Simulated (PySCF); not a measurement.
**InCl (SMILES [Cl][In]) at 3 levels**

Aim: a comparison of 3 runs (MP2/STO-3G, CCSDT/STO-3G, FCI/STO-3G) of InCl. 

The calculation is run with PySCF 2.14.0.

7 further runs of the same task are left out: 7 set aside as unsound or not needed.

**What is known from experiment.**

These values, all taken from reference works, describe free InCl in the gas phase, not solid indium(I) chloride. In the ¹Σ ground state the bond length is 2.4012 Å [4]. Microwave spectroscopy gives Bₑ = 0.1090580 cm⁻¹ for ¹¹⁵In³⁵Cl in the X ¹Σ⁺ state [3], which corresponds to the same bond length. The harmonic wavenumber ωₑ of that state, from electronic band spectra, is 317.4 cm⁻¹ [3], to be compared with a computed harmonic value. In the excited A ³Π₀⁺ state the bond is shorter and stiffer: band spectra give rₑ = 2.333 Å, Bₑ = 0.1155 cm⁻¹ and ωₑ = 340.3 cm⁻¹ [3].

The dissociation energy D₀ of ¹¹⁵In³⁵Cl is given as 428 kJ/mol [1] and, from thermochemical data with spectroscopic evidence, as 4.44 eV [3], which is the same energy in other units. Another compilation gives 435 kJ/mol for the bond strength [2]. The difference of 7 kJ/mol is smaller than the effect of spin-orbit coupling, which lowers the separated atoms, chiefly indium, more than the molecule. A calculation that omits it overestimates the dissociation energy by roughly 20 kJ/mol (0.2 eV), before any other error.

The first ionisation energy is listed as 9.51 eV, a value that its source marks as less certain [6], while photoelectron spectroscopy gives a vertical value of 9.75 eV [3]. The latter is the one to set beside an energy difference computed at the geometry of the neutral molecule. In the ultraviolet, molecular absorption spectrometry uses a wavelength of 267.2 nm [5].

Microwave spectroscopy gives nuclear quadrupole coupling constants e²Qq of −657 MHz at indium and −13.7 MHz at chlorine [7]. A second compilation lists 657.48 MHz for ¹¹⁵In [8], which matches the microwave result in magnitude but not in sign, and is best read as a magnitude. The chlorine coupling is far weaker than in a free chlorine atom, as expected for a strongly ionic bond.

Sources

[1] a printed reference work, on Group 13 diatomic hydrides and halides
[2] a printed reference work, on melting points, boiling points and bond dissociation energies
[3] a printed reference work, on spectroscopic constants of diatomic indium halides
[4] a printed reference work, on bond properties of heteronuclear diatomic molecules
[5] a printed reference work, on molecular absorption spectrometry of diatomic metal halides
[6] a printed reference work, on gas-phase ionization energies and ion thermochemistry of chlorine compounds
[7] a printed reference work, on nuclear quadrupole coupling in group III compounds
[8] a printed reference work, on nuclear quadrupole resonance data for metal compounds

The runs below aren't set against these values.

### Step 1. Starting point

InCl has 2 atoms, charge 0, and is taken as a singlet. SMILES: `[Cl][In]`. The Cl1–In2 distance was set to 3.620 Å, away from the relaxed value.

Bond lengths: Cl1–In2 3.620 Å.

### Step 2. The energy at MP2/STO-3G (run 1)

input.xyz

```xyz
2
ClIn
Cl     0.000000     0.000000    -1.220710
In     0.000000     0.000000     2.399590
```

run.py

```python
from pyscf import gto, scf, mp

mol = gto.Mole()
mol.atom = 'input.xyz'
mol.max_memory = 1860
mol.verbose = 4
mol.charge = 0
mol.basis = 'sto-3g'
mol.build()

mf = scf.RHF(mol)
mf.conv_tol = 1e-10
mf.kernel()
if not mf.converged:
    mf = mf.newton().run(mf.mo_coeff, mf.mo_occ)

pt = mp.MP2(mf, frozen=23).run()
e_final = pt.e_tot
print('Final energy', e_final)
```

On the command line:

```
$ OMP_NUM_THREADS=1 python run.py
```

Output:

```text
PySCF version 2.14.0

[... 52 lines left out ...]
converged SCF energy = -6137.38813175351
[... 1 line left out ...]
******** <class 'pyscf.mp.mp2.RMP2'> ********
nocc = 10, nmo = 13
frozen orbitals 23
E(RMP2) = -6137.41417057341  E_corr = -0.0260388198969335
E(SCS-RMP2) = -6137.41911074866  E_corr = -0.0309789951462705
E_corr(same-spin) = -0.000308756226980501
E_corr(oppo-spin) = -0.025730063669953
Final energy -6137.414170573408
```

Run time: 0.85 s. Hardware: 1 thread of Arm Neoverse V1, shared host; peak memory 0.12 GiB.

### Step 3. The energy at CCSDT/STO-3G (run 2)

calc.py

```python
from pyscf import gto, cc

molecule = gto.Mole()
molecule.atom = [
    ('Cl', (0.000000, -0.000000, -1.220710)),
    ('In', (-0.000000, 0.000000, 2.399590)),
]
molecule.max_memory = 1860
molecule.basis = 'sto-3g'
molecule.verbose = 3
molecule.build()

mf = molecule.RHF()
mf.conv_tol = 1e-10
mf.kernel()
if not mf.converged:
    mf = mf.newton().run(mf.mo_coeff, mf.mo_occ)

mycc = cc.CCSDT(mf, frozen=23)
mycc.kernel()
e_final = mycc.e_tot
print('E = %.10f Eh' % e_final)
```

On the command line:

```
$ OMP_NUM_THREADS=1 python calc.py
```

Output:

```text
converged SCF energy = -6137.38813175351
_make_eris_incore_RCCSDT

WARN: A large `blksize` is being used, which may cause large memory consumption
      for storing contraction intermediates. If memory is sufficient, consider using
      `pyscf.cc.rccsdt_highm.RCCSDT` instead.

RCCSDT converged
E(RCCSDT) = -6137.429587322085   E_corr = -0.04145556857409047
E_corr(same-spin) = -0.000457896227139572
E_corr(oppo-spin) = -0.0409976723469509
E = -6137.4295873221 Eh
```

Run time: 2.2 s. Hardware: 1 thread of Arm Neoverse V1, shared host; peak memory 0.12 GiB.

### Step 4. The energy at FCI/STO-3G (run 3)

job.py

```python
from pyscf import gto, scf, mcscf
from pyscf import fci

mol = gto.Mole()
mol.atom = [
    ('Cl', (0.000000, -0.000000, -1.220710)),
    ('In', (-0.000000, 0.000000, 2.399590)),
]
mol.spin = 0
mol.basis = 'sto-3g'
mol.verbose = 3
mol.max_memory = 1860
mol.build()

myscf = scf.RHF(mol)
myscf.conv_tol = 1e-10
myscf.kernel()
if not myscf.converged:
    myscf = myscf.newton().run(myscf.mo_coeff, myscf.mo_occ)

cas = mcscf.CASCI(myscf, myscf.mo_coeff.shape[-1] - 23, (mol.nelec[0] - 23, mol.nelec[1] - 23))  # full CI above the frozen core
cas.fcisolver = fci.direct_spin0.FCI(mol)  # even spin states alone
cas.kernel()
print('<S^2> = %.4f' % cas.fcisolver.spin_square(cas.ci, cas.ncas, cas.nelecas)[0])
energy = cas.e_tot
print('Final energy', energy)
```

On the command line:

```
$ OMP_NUM_THREADS=1 python job.py
```

Output:

```text
converged SCF energy = -6137.38813175351
CASCI E = -6137.42961752938  E(CI) = -85.1993186919326  S^2 = 0.0000000
<S^2> = 0.0000
Final energy -6137.429617529382
```

It took 1.9 s on 1 thread of Arm Neoverse V1, shared host; peak memory 0.14 GiB.

### Step 5. All runs side by side

```csv
run,level,energy (Eh),dipole moment (D) of the reference,HOMO energy (eV),LUMO energy (eV),wall time
1,MP2/STO-3G,-6137.414171,12.55,-4.11,3.34,0.85 s
2,CCSDT/STO-3G,-6137.429587,12.55,-4.11,3.34,2.2 s
3,FCI/STO-3G,-6137.429618,12.55,-4.11,3.34,1.9 s
```

### Step 6. Results

| quantity | value |
| --- | --- |
| run 3: total energy | -6137.42962 Eh |
| run 3: dipole moment (Hartree–Fock density) | 12.55 D |
| run 3: HOMO energy (Hartree–Fock orbitals) | -4.11 eV |
| run 3: LUMO energy (Hartree–Fock orbitals) | 3.34 eV |
| run 3: HOMO–LUMO gap (Hartree–Fock orbitals) | 7.45 eV |
| run 3: correlation energy (23 core orbitals frozen) | -41.5 mEh |

What this shows: Against full CI in this basis: MP2 +15.4 mEh; CCSDT +0.0 mEh. In runs 1, 2, 3 the basis is minimal, so the values are rough. In runs 1, 2, 3 relativity is left out where basis or elements ask for it. All runs together took 5 s, the longest 2.2 s.
